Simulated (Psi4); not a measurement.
# GeH3Cl (GeClH3): SCS-DLPNO-MP2/cc-pV(T+d)Z (density fitting, density fitting for correlation, pno convergence loose)

Aim: the energy difference between two shapes of GeH3Cl (GeClH3) at SCS-DLPNO-MP2/cc-pV(T+d)Z (density fitting, density fitting for correlation, pno convergence loose), from 2 runs. 

Program for the calculation: Psi4 1.11.

1 further run of the same task is left out (it didn't finish).

**What is known from experiment.**

The values here refer to the free GeH₃Cl molecule, a symmetric top of C₃ᵥ symmetry, and all are compiled values from reference works. The Ge–Cl bond length is 2.150 Å, from infrared and microwave spectroscopy of the gas [3]. The total electric dipole moment in the gas phase is 2.13 ± 0.02 D [2].

Vibrational spectroscopy of the gas gives all six fundamentals, three of species a₁ and three doubly degenerate ones of species e. The Ge–H stretches lie at 2121 cm⁻¹ (ν₁, a₁) and 2129.1 cm⁻¹ (ν₄, e) [1]. The GeH₃ deformations follow at 848 cm⁻¹ (ν₂, a₁) and 874.7 cm⁻¹ (ν₅, e), and the GeH₃ rock at 603.9 cm⁻¹ (ν₆, e) [1]. The lowest fundamental, mainly the Ge–Cl stretch, is at 423 cm⁻¹ (ν₃, a₁) [1]. The two Ge–H stretches are thus only about 8 cm⁻¹ apart, with the degenerate one higher, while the two deformations differ by about 27 cm⁻¹ in the same order.

These are observed fundamentals, and anharmonicity places the two Ge–H stretches some tens of cm⁻¹ below the corresponding harmonic frequencies, with much smaller effects expected for the Ge–Cl stretch. The compiled values suit a general check of a calculation better than a fine test.

Sources

[1] a printed reference work, on vibrational frequencies of small polyatomic molecules
[2] a printed reference work, on gas-phase electric dipole moments of inorganic molecules
[3] a printed reference work, on gas-phase molecular structures, bond lengths and angles

This is context; the session makes no direct comparison.

**1. Starting point**

GeH3Cl has 5 atoms, charge 0, and is taken as a singlet. SMILES: `[H][Ge]([H])([H])[Cl]`. Geometry: a GFN2-xTB relaxation, a rough one for these elements and not checked as a minimum.

Bond lengths: Ge1–Cl2 2.085 Å, Ge1–H3 1.500 Å, Ge1–H4 1.500 Å, Ge1–H5 1.500 Å. Angles: Cl2–Ge1–H3 108.9°, Cl2–Ge1–H4 108.9°, Cl2–Ge1–H5 109.0°, H3–Ge1–H4 110.0°, H3–Ge1–H5 110.0°, H4–Ge1–H5 110.0°.

**2. A single-point energy at SCS-DLPNO-MP2/cc-pV(T+d)Z (density fitting, density fitting for correlation, pno convergence loose)**

File clgeh3.xyz:

```xyz
5
ClGeH3
Ge    -0.000930     0.001050    -0.125220
Cl     0.012430    -0.018860     1.959980
H      1.414720     0.010340    -0.620760
H     -0.717310     1.232700    -0.593990
H     -0.708910    -1.225240    -0.620000
```

File job.py:

```python
import psi4

psi4.set_memory(1600000000)
psi4.set_num_threads(1)
psi4.set_output_file('run.log', False)

with open('clgeh3.xyz') as f:
    atoms = ''.join(f.readlines()[2:])
geom = psi4.geometry('0 1\n' + atoms + 'symmetry c1')

options = {'basis': 'cc-pV(T+d)Z', 'reference': 'rhf', 'pno_convergence': 'loose', 'scf_type': 'df'}
psi4.set_options(options)

result = psi4.energy('scs-dlpno-mp2')
print(f'scs-dlpno-mp2 energy: {result:.10f} Eh')
for k, v in sorted(psi4.core.scalar_variables().items()):
    print(f'{k:45s} {v:18.10f}')
```

On the command line:

```
python job.py
```

run.log:

```text
[...]
  Running in c1 symmetry.
[...]
  Nuclear repulsion =  181.749033709909241
[...]
  Multiplicity = 1
[...]
  Nalpha       = 26
  Nbeta        = 26
[...]
    Number of basis functions: 124
[...]
   @DF-RHF iter   1: -2535.68381110224254   -2.85212e+00   1.61015e-02 DIIS/ADIIS
[...]
    Orbital Energies [Eh]
    ---------------------
    Doubly Occupied:
       1A   -405.255432     2A   -104.824269     3A    -52.163193
       4A    -46.250789     5A    -46.250025     6A    -46.250023
       7A    -10.551435     8A     -8.018096     9A     -8.016648
      10A     -8.016647    11A     -7.210425    12A     -5.187439
      13A     -5.184857    14A     -5.184854    15A     -1.664982
      16A     -1.661921    17A     -1.661917    18A     -1.656771
      19A     -1.656764    20A     -1.092881    21A     -0.744534
      22A     -0.523395    23A     -0.523318    24A     -0.518899
      25A     -0.445498    26A     -0.445473
[...]
  @DF-RHF Final Energy: -2536.70736058666535
   => Energetics <=
    Nuclear Repulsion Energy =            181.7490337099092415
    One-Electron Energy =               -3894.9918225387968960
    Two-Electron Energy =                1176.5354282422222241
    Total Energy =                      -2536.7073605866653452
[...]
 Multipole Moments:
 ------------------------------------------------------------------------------------
     Multipole            Electronic (a.u.)      Nuclear  (a.u.)        Total (a.u.)
 ------------------------------------------------------------------------------------
 L = 1.  Multiply by 2.5417464519 to convert [e a0] to [Debye]
 Dipole X            :         -0.0146828            0.0102315           -0.0044513
 Dipole Y            :          0.0195157           -0.0135699            0.0059458
 Dipole Z            :         -2.1496795            1.4967819           -0.6528976
 Magnitude           :                                                    0.6529398
[...]
  @LMP2 iter  11:  -0.566954489507 -1.041e-10  4.690e-07
[...]
```

The script printed:

```text
scs-dlpno-mp2 energy: -2537.2545577490 Eh
CURRENT CORRELATION ENERGY                         -0.5471971624
CURRENT ENERGY                                  -2537.2545577490
CURRENT REFERENCE ENERGY                        -2536.7073605867
CUSTOM SCS-MP2 CORRELATION ENERGY                  -0.5471971624
CUSTOM SCS-MP2 TOTAL ENERGY                     -2537.2545577490
DD SOLVATION ENERGY                                 0.0000000000
HF KINETIC ENERGY                                2537.0207304844
HF POTENTIAL ENERGY                             -5073.7280910711
HF TOTAL ENERGY                                 -2536.7073605867
HF VIRIAL RATIO                                     1.9998764811
MP2 CORRELATION ENERGY                             -0.5673340494
MP2 DOUBLES ENERGY                                 -0.5673340494
MP2 OPPOSITE-SPIN CORRELATION ENERGY               -0.4131488782
MP2 SAME-SPIN CORRELATION ENERGY                   -0.1542555254
MP2 SINGLES ENERGY                                  0.0000000000
MP2 TOTAL ENERGY                                -2537.2746946360
NUCLEAR REPULSION ENERGY                          181.7490337099
ONE-ELECTRON ENERGY                             -3894.9918225388
PCM POLARIZATION ENERGY                             0.0000000000
PE ENERGY                                           0.0000000000
SCF ITERATION ENERGY                            -2536.7073605867
SCF ITERATIONS                                     11.0000000000
SCF TOTAL ENERGY                                -2536.7073605867
SCS-MP2 CORRELATION ENERGY                         -0.5471971624
SCS-MP2 TOTAL ENERGY                            -2537.2545577490
TWO-ELECTRON ENERGY                              1176.5354282422
```

It took 14 s on 1 thread of AMD EPYC 7B13 (Zen 3), shared host; peak memory 0.62 GiB.

**3. The distorted shape at the same level**

File clgeh3.sdf:

```

     RDKit          3D

  5  4  0  0  0  0  0  0  0  0999 V2000
    0.1266   -0.0114   -0.0290 Ge  0  0  0  0  0  4  0  0  0  0  0  0
    0.0741    0.1631    1.9139 Cl  0  0  0  0  0  0  0  0  0  0  0  0
    1.6102    0.0230   -0.4314 H   0  0  0  0  0  0  0  0  0  0  0  0
   -0.7438    1.2839   -0.5383 H   0  0  0  0  0  0  0  0  0  0  0  0
   -0.8101   -1.2909   -0.4754 H   0  0  0  0  0  0  0  0  0  0  0  0
  2  1  1  0
  3  1  1  0
  4  1  1  0
  5  1  1  0
M  END
$$$$
```

File calc.py:

```python
import psi4
from rdkit import Chem

psi4.set_memory('1600 MB')
psi4.set_num_threads(1)
psi4.core.set_output_file('clgeh3.out', False)

rd = Chem.SDMolSupplier('clgeh3.sdf', removeHs=False, sanitize=False)[0]
xyz = rd.GetConformer().GetPositions()
atoms = '\n'.join(f'{a.GetSymbol()} {x:.4f} {y:.4f} {z:.4f}' for a, (x, y, z) in zip(rd.GetAtoms(), xyz))
m = psi4.geometry('0 1\n' + atoms + '\nsymmetry c1')

psi4.set_options({
    'basis': 'cc-pV(T+d)Z',
    'reference': 'rhf',
    'pno_convergence': 'loose',
    'scf_type': 'df',
})

e, wfn = psi4.energy('scs-dlpno-mp2', molecule=m, return_wfn=True)
print(f'total energy {e:.8f} hartree = {e * 27.211386:.5f} eV')
```

On the command line:

```
python calc.py
```

clgeh3.out:

```text
[...]
  Running in c1 symmetry.
[...]
  Nuclear repulsion =  189.186752482098967
[...]
  Multiplicity = 1
[...]
  Nalpha       = 26
  Nbeta        = 26
[...]
    Number of basis functions: 124
[...]
   @DF-RHF iter   1: -2535.62505679560627   -2.74058e+00   1.61294e-02 ADIIS/DIIS
[...]
    Orbital Energies [Eh]
    ---------------------
    Doubly Occupied:
       1A   -405.262042     2A   -104.828556     3A    -52.168512
       4A    -46.256071     5A    -46.255904     6A    -46.255311
       7A    -10.559253     8A     -8.026154     9A     -8.024216
      10A     -8.024197    11A     -7.215654    12A     -5.193735
      13A     -5.190095    14A     -5.189344    15A     -1.673182
      16A     -1.667132    17A     -1.666375    18A     -1.662477
      19A     -1.661942    20A     -1.121055    21A     -0.724688
      22A     -0.538748    23A     -0.524916    24A     -0.521484
      25A     -0.444944    26A     -0.424132
[...]
  @DF-RHF Final Energy: -2536.68017487151792
   => Energetics <=
    Nuclear Repulsion Energy =            189.1867524820989672
    One-Electron Energy =               -3909.5736191228488678
    Two-Electron Energy =                1183.7066917692318384
    Total Energy =                      -2536.6801748715179201
[...]
 Multipole Moments:
 ------------------------------------------------------------------------------------
     Multipole            Electronic (a.u.)      Nuclear  (a.u.)        Total (a.u.)
 ------------------------------------------------------------------------------------
 L = 1.  Multiply by 2.5417464519 to convert [e a0] to [Debye]
 Dipole X            :          0.5942888           -0.3996520            0.1946368
 Dipole Y            :         -0.4126447            0.2983900           -0.1142546
 Dipole Z            :         -1.7748367            1.3960616           -0.3787750
 Magnitude           :                                                    0.4409174
[...]
  @LMP2 iter  11:  -0.566367472118 -9.412e-11  4.060e-07
[...]
```

The script printed:

```text
total energy -2537.22678069 hartree = -69041.45730 eV
```

It took 14 s on 1 thread of AMD EPYC 7B13 (Zen 3), shared host; peak memory 0.66 GiB.

**4. Summary of results**

Level: SCS-DLPNO-MP2/cc-pV(T+d)Z (density fitting, density fitting for correlation, pno convergence loose).

| quantity | value |
| --- | --- |
| first shape: total energy | -2537.25456 Eh |
| first shape: HOMO energy (Hartree–Fock orbitals) | -12.12 eV |
| first shape: LUMO energy (Hartree–Fock orbitals) | 2.95 eV |
| first shape: HOMO–LUMO gap (Hartree–Fock orbitals) | 15.07 eV |
| first shape: correlation energy | -547.2 mEh |
| distorted shape: total energy | -2537.22678 Eh |
| distorted shape: HOMO energy (Hartree–Fock orbitals) | -11.54 eV |
| distorted shape: LUMO energy (Hartree–Fock orbitals) | 3.03 eV |
| distorted shape: HOMO–LUMO gap (Hartree–Fock orbitals) | 14.58 eV |
| distorted shape: correlation energy | -546.6 mEh |
| energy change with the atoms displaced | 0.756 eV |

With the atoms displaced the energy rises by 0.76 eV (72.9 kJ/mol). The first shape isn't relaxed at this level, so the change isn't measured from a minimum.
